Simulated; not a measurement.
**CCSDT(Q)/STO-3G run of NClO (nitrosyl chloride)**

What is the energy change on altering one bond length of NClO (nitrosyl chloride) at CCSDT(Q)/STO-3G? 

The calculation is run with an electronic-structure code.

51 further runs of the same task are left out: 3 that didn't finish, 48 set aside as unsound or not needed.

**Experimental background.**

Nitrosyl chloride is a bent triatomic molecule in which nitrogen is the central atom, bonded to oxygen and to chlorine. The properties below refer to the gas and are compiled values from reference works.

The Cl–N–O angle is 113.3° in the r0 structure, which is an effective geometry for the ground vibrational level [6]. The rotational constants of that level are A0 = 2.849 cm⁻¹, B0 = 0.191 cm⁻¹ and C0 = 0.179 cm⁻¹ [6]. Since B0 and C0 differ by only 0.012 cm⁻¹ while A0 is some fifteen times larger, the molecule is a near-prolate asymmetric top. Its total dipole moment is 1.9 D [5], and its first ionisation energy is 10.87 ± 0.01 eV [4].

The enthalpy of formation of the gas from the elements is 51.71 kJ/mol at 298.15 K [1]; a second work lists the standard value as 51.7 kJ/mol [3]. For the ideal gas at 0 K it is 12.83 ± 0.2 kcal/mol [2], or about 54 kJ/mol. The difference of about 2 kJ/mol between the two temperatures is in line with the heat contents involved, as the elements together take up slightly more heat on warming than the compound does. Zero-point motion makes the 0 K enthalpy higher, by roughly 0.7 kcal/mol, than the static energy difference between the molecule and its elements.

Sources

[1] a printed reference work, on standard thermodynamic data of inorganic substances
[2] a printed reference work, on enthalpies of formation of small gas molecules
[3] a printed reference work, on standard thermodynamic properties of inorganic substances
[4] a printed reference work, on gas-phase ionization energies and ion thermochemistry of chlorine compounds
[5] a printed reference work, on dielectric and surface properties of inorganic substances
[6] a printed reference work, on rotational constants and geometry of small molecules

The runs below aren't set against these values.

### Step 1. The system as given

NClO has 3 atoms, charge 0, and is taken as a singlet. SMILES: `O=NCl`. The coordinates come from a GFN2-xTB relaxation.

Bond lengths: O1–N2 1.163 Å, N2–Cl3 1.793 Å. Angles: O1–N2–Cl3 115.6°.

### Step 2. A single-point energy at CCSDT(Q)/STO-3G

Contents of molecule.yaml:

```yaml
crystal:
  periodic: [false, false, false]
  atoms:
    - {symbol: O, position_ang: [0.995450, -0.326040, 0.512650]}
    - {symbol: N, position_ang: [0.005860, -0.551390, -0.056070]}
    - {symbol: Cl, position_ang: [-1.001310, 0.877440, -0.456580]}
basis:
  gaussian:
    orbitals: STO-3G
correlation:
  method: ccsdt_q
  frozen_orbitals: {Cl: 5, "N": 1, O: 1}
accuracy: high
scf:
  omitted_lower_state_checks: [cluster_reference, increment]
```

On the command line:

```bash
dft run molecule.yaml --threads 1 --pin off --max-ram 2610MiB --events-out events.jsonl --progress --plain --runs-dir runs
```

The log of the run, shortened:

```text
Warning: RAYON_NUM_THREADS=1 ignored (pool sized by the plan → 1); use --threads N
Functional definition: HF
  name "HF"
[...]
328 factors; integrals over basis functions are off by at most 3.2e-8 eV
[...]
mean field -15838.83660605 eV, -582.0665093234 hartree, gradient 1.4e-8 eV, S^2 0.000000; 0 other end points of the search recorded, 0 dependent functions left out; unrestricted orbitals would lower it
7 core orbitals not correlated: weight in the atoms' cores, before any rotation towards them, 1.000 or more for the frozen orbitals, at most 0.000 for the correlated occupied ones
reference -15838.83660605 eV, -582.0665093234 hartree; 9, 9 occupied and 3, 3 virtual orbitals, 328 factors
second order -3.90025058 eV of doubles, -0.00000000 eV of singles
cycle   1  -4.04444188 eV  change   -1.4e-1 eV  update   1.1e-1
[...]
cycle  27  -4.57260510 eV  change   -1.5e-9 eV  update   1.3e-9
perturbative correction -0.01977868 eV, -0.0007268532 hartree
Total energy: -15843.42898984 eV, -582.2352763146 hartree
Checks for a lower state left out: cluster_reference, increment
```

Wall time 0.6 s (1 thread of Arm Neoverse V1, shared host).

### Step 3. The distorted shape at the same level

Contents of job.yaml:

```yaml
crystal:
  periodic: [false, false, false]
  atoms:
    - {symbol: O, position_ang: [1.247257, -0.683268, 0.612783]}
    - {symbol: "N", position_ang: [0.257667, -0.908618, 0.044063]}
    - {symbol: Cl, position_ang: [-1.001310, 0.877440, -0.456580]}
basis:
  gaussian:
    orbitals: STO-3G
correlation:
  method: ccsdt_q
  frozen_orbitals: {Cl: 5, "N": 1, O: 1}
accuracy: high
scf:
  omitted_lower_state_checks: [cluster_reference, increment]
```

On the command line:

```bash
dft run job.yaml --threads 1 --pin off --max-ram 2610MiB --events-out events.jsonl --progress --plain --runs-dir runs
```

The log of the run, shortened:

```text
Warning: RAYON_NUM_THREADS=1 ignored (pool sized by the plan → 1); use --threads N
[... 2 set-up lines as earlier in the session ...]
[...]
316 factors; integrals over basis functions are off by at most 3.2e-8 eV
[...]
mean field -15838.00489022 eV, -582.0359443301 hartree, gradient 3.0e-8 eV, S^2 0.000000; 0 other end points of the search recorded, 0 dependent functions left out; unrestricted orbitals would lower it
7 core orbitals not correlated: weight in the atoms' cores, before any rotation towards them, 1.000 or more for the frozen orbitals, at most 0.000 for the correlated occupied ones
reference -15838.00489022 eV, -582.0359443301 hartree; 9, 9 occupied and 3, 3 virtual orbitals, 316 factors
second order -4.94192608 eV of doubles, -0.00000000 eV of singles
cycle   1  -4.80973084 eV  change   -9.9e-2 eV  update   1.3e-1
[...]
cycle  42  -5.62908147 eV  change  -4.3e-10 eV  update   1.7e-9
perturbative correction -0.04042847 eV, -0.0014857187 hartree
WARN: these amplitudes may be one of several solutions (largest doubles amplitude 0.33, level shift 1.05 eV)
Total energy: -15843.67440015 eV, -582.2442949774 hartree
Checks for a lower state left out: cluster_reference, increment
```

Wall time 0.66 s (1 thread of Arm Neoverse V1, shared host).

### Step 4. Results

At CCSDT(Q)/STO-3G, 7 core orbitals frozen:

| quantity | value |
| --- | --- |
| first shape: total energy | -582.23528 Eh |
| first shape: correlation energy (7 core orbitals frozen) | -168.8 mEh |
| first shape: T1 diagnostic | 0.020 |
| distorted shape: total energy | -582.24429 Eh |
| distorted shape: correlation energy (7 core orbitals frozen) | -208.4 mEh |
| distorted shape: T1 diagnostic | 0.022 |
| energy change with the N2–Cl3 bond stretched from 1.793 to 2.242 Å | -0.245 eV |

**Reading.** With the N2–Cl3 bond stretched from 1.793 to 2.242 Å the energy falls by 0.25 eV (23.7 kJ/mol). The first shape isn't relaxed at this level, so the change isn't measured from a minimum. The minimal basis adds a large error of its own. The T1 diagnostic (first shape) of 0.020 is above the customary mark for such species, so a single reference may not serve. The restricted solution (first shape) is unstable to spin breaking: an unrestricted one lies lower. The T1 diagnostic (distorted shape) of 0.022 is above the customary mark for such species, so a single reference may not serve. The restricted solution (distorted shape) is unstable to spin breaking: an unrestricted one lies lower.
